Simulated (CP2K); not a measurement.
**Cu2 (SMILES [Cu][Cu]): revPBE-D3(BJ)/TZV2P-MOLOPT-PBE-GTH (core potential)**

What is the vertical singlet–triplet gap of Cu2 at revPBE-D3(BJ)/TZV2P-MOLOPT-PBE-GTH (core potential)? 

The calculation is run with CP2K 2026.2.

2 further runs of the same task are left out: 2 set aside as unsound or not needed.

**What is known from experiment.**

The values below describe the free Cu₂ molecule and are all taken from reference works. The spectroscopic constants refer to its ¹Σg⁺ ground state.

Supersonic beam spectroscopy, applied to dimers in a jet, gives a first ionisation potential of 7.894 ± 0.015 eV [2]. A second compilation lists 7.90 eV [1], the same within that uncertainty. The jet work also gives a harmonic stretching frequency of 266.1 cm⁻¹ [2]. Compiled spectroscopic data put ωe at 266.4 cm⁻¹ [6], while another value from gas-phase spectroscopy is 264.55 cm⁻¹ [3]. These three frequencies span just under 2 cm⁻¹.

Optical spectroscopy of the gas-phase dimer gives an equilibrium bond length of 2.220 Å [2]. A compiled distance of 4.19 a.u. [7] agrees with this to within 0.01 Å. Another compilation has 2.21 Å [6], slightly below the usual 2.22 Å and possibly truncated, so 2.220 Å is the better reference.

High-temperature mass spectrometry gives a dissociation energy D₀ of 2.04 eV, corrected to 0 K with partition functions [3]. Compiled bond energies of 46 kcal/mol [4] and 45 ± 2 kcal/mol [5] correspond to about 2.0 eV, and the mass-spectrometric result lies right at the upper limit of the range quoted for the latter. A well depth Dₑ calculated with fixed nuclei should be compared with D₀ only after subtracting the zero-point energy of the stretch, about 0.02 eV.

Thermochemical tables give a standard enthalpy of formation of 484.2 kJ/mol for the gaseous dimer [8]. This is measured from solid copper, so it combines the cost of vaporising two atoms with the energy regained when they bind, and is not itself a bond energy.

Sources

[1] a printed reference work, on ionic radii, ionisation potentials and electron affinities
[2] a printed reference work, on bond lengths and energies of transition metal dimers
[3] a printed reference work, on spectroscopic constants of transition-metal dimer molecules
[4] a printed reference work, on lone pairs, electronegativity and diatomic bond energies
[5] a printed reference work, on relativistic effects in heavy metal hydrides and dimers
[6] a printed reference work, on molecular orbitals and spectroscopic parameters of dimers
[7] a printed reference work, on real-space finite-difference calculations of diatomic molecules
[8] a printed reference work, on standard thermodynamic properties of inorganic substances

This is context; the session makes no direct comparison.

## (1) The structure to begin with

Cu2 has 2 atoms, charge 0, and is taken as a singlet. As SMILES, `[Cu][Cu]`. The bond length is the measured one.

Bond lengths: Cu1–Cu2 2.220 Å.

## (2) A single-point energy at revPBE-D3(BJ)/TZV2P-MOLOPT-PBE-GTH (core potential)

File molecule.xyz:

```xyz
2

Cu     0.000000     0.000000     0.000000
Cu     0.000000     0.000000     2.219700
```

File gas.inp:

```
&GLOBAL
  PROJECT_NAME gas
  RUN_TYPE ENERGY
  PRINT_LEVEL MEDIUM
&END GLOBAL

&FORCE_EVAL
  METHOD QS
  &DFT
    BASIS_SET_FILE_NAME BASIS_MOLOPT_UZH
    POTENTIAL_FILE_NAME POTENTIAL_UZH
    CHARGE 0
    MULTIPLICITY 1
    &QS
      METHOD GPW
      EPS_DEFAULT 1.0E-10
    &END QS
    &MGRID
      CUTOFF 400
      REL_CUTOFF 50
      NGRIDS 4
    &END MGRID
    &POISSON
      PERIODIC NONE
      POISSON_SOLVER MULTIPOLE
    &END POISSON
    &SCF
      SCF_GUESS ATOMIC
      EPS_SCF 1.0E-06
      MAX_SCF 40
      &OT ON
        MINIMIZER DIIS
        PRECONDITIONER FULL_ALL
      &END OT
      &OUTER_SCF
        EPS_SCF 1.0E-06
        MAX_SCF 10
      &END OUTER_SCF
    &END SCF
    &XC
      &XC_FUNCTIONAL
        &PBE
          PARAMETRIZATION REVPBE
        &END PBE
      &END XC_FUNCTIONAL
      &VDW_POTENTIAL
        POTENTIAL_TYPE PAIR_POTENTIAL
        &PAIR_POTENTIAL
          TYPE DFTD3(BJ)
          PARAMETER_FILE_NAME dftd3.dat
          REFERENCE_FUNCTIONAL revPBE
          R_CUTOFF 15
        &END PAIR_POTENTIAL
      &END VDW_POTENTIAL
    &END XC
    ! extra output
    &PRINT
      &MOMENTS
        PERIODIC F
        REFERENCE COM
        MAX_MOMENT 1
      &END MOMENTS
      &MO_CUBES
        NLUMO 3
        NHOMO -1
        WRITE_CUBE F
      &END MO_CUBES
      &HIRSHFELD OFF
      &END HIRSHFELD
    &END PRINT
  &END DFT
  ! atoms, cell and kinds
  &SUBSYS
    &CELL
      ABC [angstrom] 7 7 9.2
      PERIODIC NONE
    &END CELL
    &TOPOLOGY
      COORD_FILE_NAME molecule.xyz
      COORD_FILE_FORMAT XYZ
      &CENTER_COORDINATES
      &END CENTER_COORDINATES
    &END TOPOLOGY
    &KIND Cu
      BASIS_SET TZV2P-MOLOPT-PBE-GTH-q11
      POTENTIAL GTH-PBE-q11
    &END KIND
  &END SUBSYS
&END FORCE_EVAL
```

Started as:

```sh
OMP_NUM_THREADS=1 cp2k.psmp -i gas.inp -o gas.out
```

The program printed:

```text
CP2K| version string:                                       CP2K version 2026.2
[...]
 GLOBAL| Method name                                                        CP2K
[...]
 GLOBAL| Run type                                                         ENERGY
[...]
 DFT| Spin restricted Kohn-Sham (RKS) calculation                            RKS
 DFT| Multiplicity                                                             1
[...]
 DFT| Charge                                                                   0
[...]
 FUNCTIONAL| PBE:
[...]
 QS| Method:                                                                 GPW
[...]
 QS| Density cutoff [a.u.]:                                                200.0
[...]
 QS| Relative density cutoff [a.u.]:                                        25.0
[...]
                             - Atoms:                                          2
[...]
                             - Spherical basis functions:                     82
[...]
 Number of electrons:                                                         22
[...]
     1 OT DIIS     0.15E+00    0.5     0.16315065       -94.9586403040 -9.50E+01
[...]
     7 OT DIIS     0.15E+00    0.6     0.00000023       -95.4718579715 -7.01E-11
  *** SCF run converged in     7 steps ***
[...]
  Overlap energy of the core charge distribution:               0.00000055280617
  Self energy of the core charge distribution:               -129.33650628091297
  Core Hamiltonian energy:                                     44.71501070910025
  Hartree energy:                                               4.59530978794169
  Exchange-correlation energy:                                -15.44351151555055
  Dispersion energy:                                           -0.00216122484222
  Total energy:                                               -95.47185797145762
[...]
                     Mulliken Population Analysis
 #  Atom  Element  Kind  Atomic population                           Net charge
       1     Cu       1         11.000000                             -0.000000
       2     Cu       1         11.000000                              0.000000
 # Total charge                             22.000000                  0.000000
[...]
  Dipole moment [Debye]
    X= -0.3539178E-06 Y= -0.2768250E-06 Z=  0.4065435E-05  Total=      0.0000041
[...]
 HOMO - LUMO gap [eV] :    1.352740
 ENERGY| Total FORCE_EVAL ( QS ) energy [hartree]            -95.471857971457624
[...]
```

It took 31 s on 1 thread of Arm Neoverse V2, shared host; peak memory 0.48 GiB.

## (3) The triplet

File job.inp:

```
&FORCE_EVAL
    METHOD QUICKSTEP
    &DFT
        BASIS_SET_FILE_NAME BASIS_MOLOPT_UZH
        POTENTIAL_FILE_NAME POTENTIAL_UZH
        CHARGE 0
        MULTIPLICITY 3
        UKS T
        &QS
            METHOD GPW
            EPS_DEFAULT 1.0E-10
        &END QS
        &MGRID
            CUTOFF 400
            REL_CUTOFF 50
            NGRIDS 4
        &END MGRID
        &POISSON
            PERIODIC NONE
            POISSON_SOLVER MULTIPOLE
        &END POISSON
        &SCF
            SCF_GUESS ATOMIC
            EPS_SCF 1.0E-06
            MAX_SCF 50
            &OT ON
                MINIMIZER DIIS
                PRECONDITIONER FULL_ALL
            &END OT
            &OUTER_SCF
                EPS_SCF 1.0E-06
                MAX_SCF 8
            &END OUTER_SCF
        &END SCF
        &XC
            &XC_FUNCTIONAL
                &PBE
                    PARAMETRIZATION REVPBE
                &END PBE
            &END XC_FUNCTIONAL
            &VDW_POTENTIAL
                POTENTIAL_TYPE PAIR_POTENTIAL
                &PAIR_POTENTIAL
                    TYPE DFTD3(BJ)
                    PARAMETER_FILE_NAME dftd3.dat
                    REFERENCE_FUNCTIONAL revPBE
                    R_CUTOFF 15
                &END PAIR_POTENTIAL
            &END VDW_POTENTIAL
        &END XC
        &PRINT
            &MOMENTS
                PERIODIC F
                REFERENCE COM
                MAX_MOMENT 1
            &END MOMENTS
            &MO_CUBES
                NLUMO 5
                NHOMO -1
                WRITE_CUBE F
            &END MO_CUBES
            &HIRSHFELD OFF
            &END HIRSHFELD
        &END PRINT
    &END DFT
    &SUBSYS
        &CELL
            ABC [angstrom] 7 7 9.2
            PERIODIC NONE
        &END CELL
        &COORD
            Cu     3.500000     3.500000     3.490150
            Cu     3.500000     3.500000     5.709850
        &END COORD
        &KIND Cu
            BASIS_SET TZV2P-MOLOPT-PBE-GTH-q11
            POTENTIAL GTH-PBE-q11
        &END KIND
    &END SUBSYS
&END FORCE_EVAL

&GLOBAL
    PROJECT job
    RUN_TYPE ENERGY
    PRINT_LEVEL MEDIUM
&END GLOBAL
```

Started as:

```sh
OMP_NUM_THREADS=1 cp2k.psmp job.inp > job.out
```

The program printed:

```text
CP2K| version string:                                       CP2K version 2026.2
[...]
 GLOBAL| Method name                                                        CP2K
[...]
 GLOBAL| Run type                                                         ENERGY
[...]
 DFT| Spin unrestricted (spin-polarized) Kohn-Sham calculation               UKS
 DFT| Multiplicity                                                             3
[...]
 DFT| Charge                                                                   0
[...]
 FUNCTIONAL| PBE:
[...]
 QS| Method:                                                                 GPW
[...]
 QS| Density cutoff [a.u.]:                                                200.0
[...]
 QS| Relative density cutoff [a.u.]:                                        25.0
[...]
                             - Atoms:                                          2
[...]
                             - Spherical basis functions:                     82
[...]
 Number of electrons:                                                         12
[...]
     1 OT DIIS     0.15E+00    0.9     0.05849711       -95.1184671484 -9.51E+01
[...]
    21 OT DIIS     0.15E+00    0.9     0.00000076       -95.4276565456 -1.34E-08
  *** SCF run converged in    21 steps ***
[...]
  Overlap energy of the core charge distribution:               0.00000055280617
  Self energy of the core charge distribution:               -129.33650628091297
  Core Hamiltonian energy:                                     44.16647557133676
  Hartree energy:                                               5.01442285892640
  Exchange-correlation energy:                                -15.26988802295280
  Dispersion energy:                                           -0.00216122484222
  Total energy:                                               -95.42765654563865
[...]
                     Mulliken Population Analysis
 #  Atom  Element  Kind  Atomic population (alpha,beta) Net charge  Spin moment
       1     Cu       1         5.999991     5.000009    -0.000000     0.999982
       2     Cu       1         6.000009     4.999991     0.000000     1.000018
 # Total charge and spin       12.000000    10.000000    -0.000000     2.000000
[...]
  Dipole moment [Debye]
    X= -0.2572102E-03 Y=  0.6059266E-04 Z=  0.8345065E-05  Total=      0.0002644
[...]
 HOMO - LUMO gap [eV] :    0.528262
 ENERGY| Total FORCE_EVAL ( QS ) energy [hartree]            -95.427656545638655
[...]
```

Wall time 68 s (1 thread of Arm Neoverse V2, shared host); peak memory 0.59 GiB.

## (4) Results

At revPBE-D3(BJ)/TZV2P-MOLOPT-PBE-GTH (core potential):

```
                                        quantity         value
                           singlet: total energy  -95.47186 Eh
                          singlet: dipole moment        0.00 D
                            singlet: HOMO energy      -4.34 eV
                            singlet: LUMO energy      -2.98 eV
                          singlet: HOMO–LUMO gap       1.35 eV
                      singlet: dispersion energy  -5.67 kJ/mol
                           triplet: total energy  -95.42766 Eh
                          triplet: dipole moment        0.00 D
     triplet: HOMO energy (highest over α and β)      -4.11 eV
                      triplet: dispersion energy  -5.67 kJ/mol
                                   triplet: ⟨S²⟩         2.016
vertical energy of the triplet above the singlet      1.203 eV
```

At this shape the triplet lies 1.20 eV (116 kJ/mol) above the singlet.
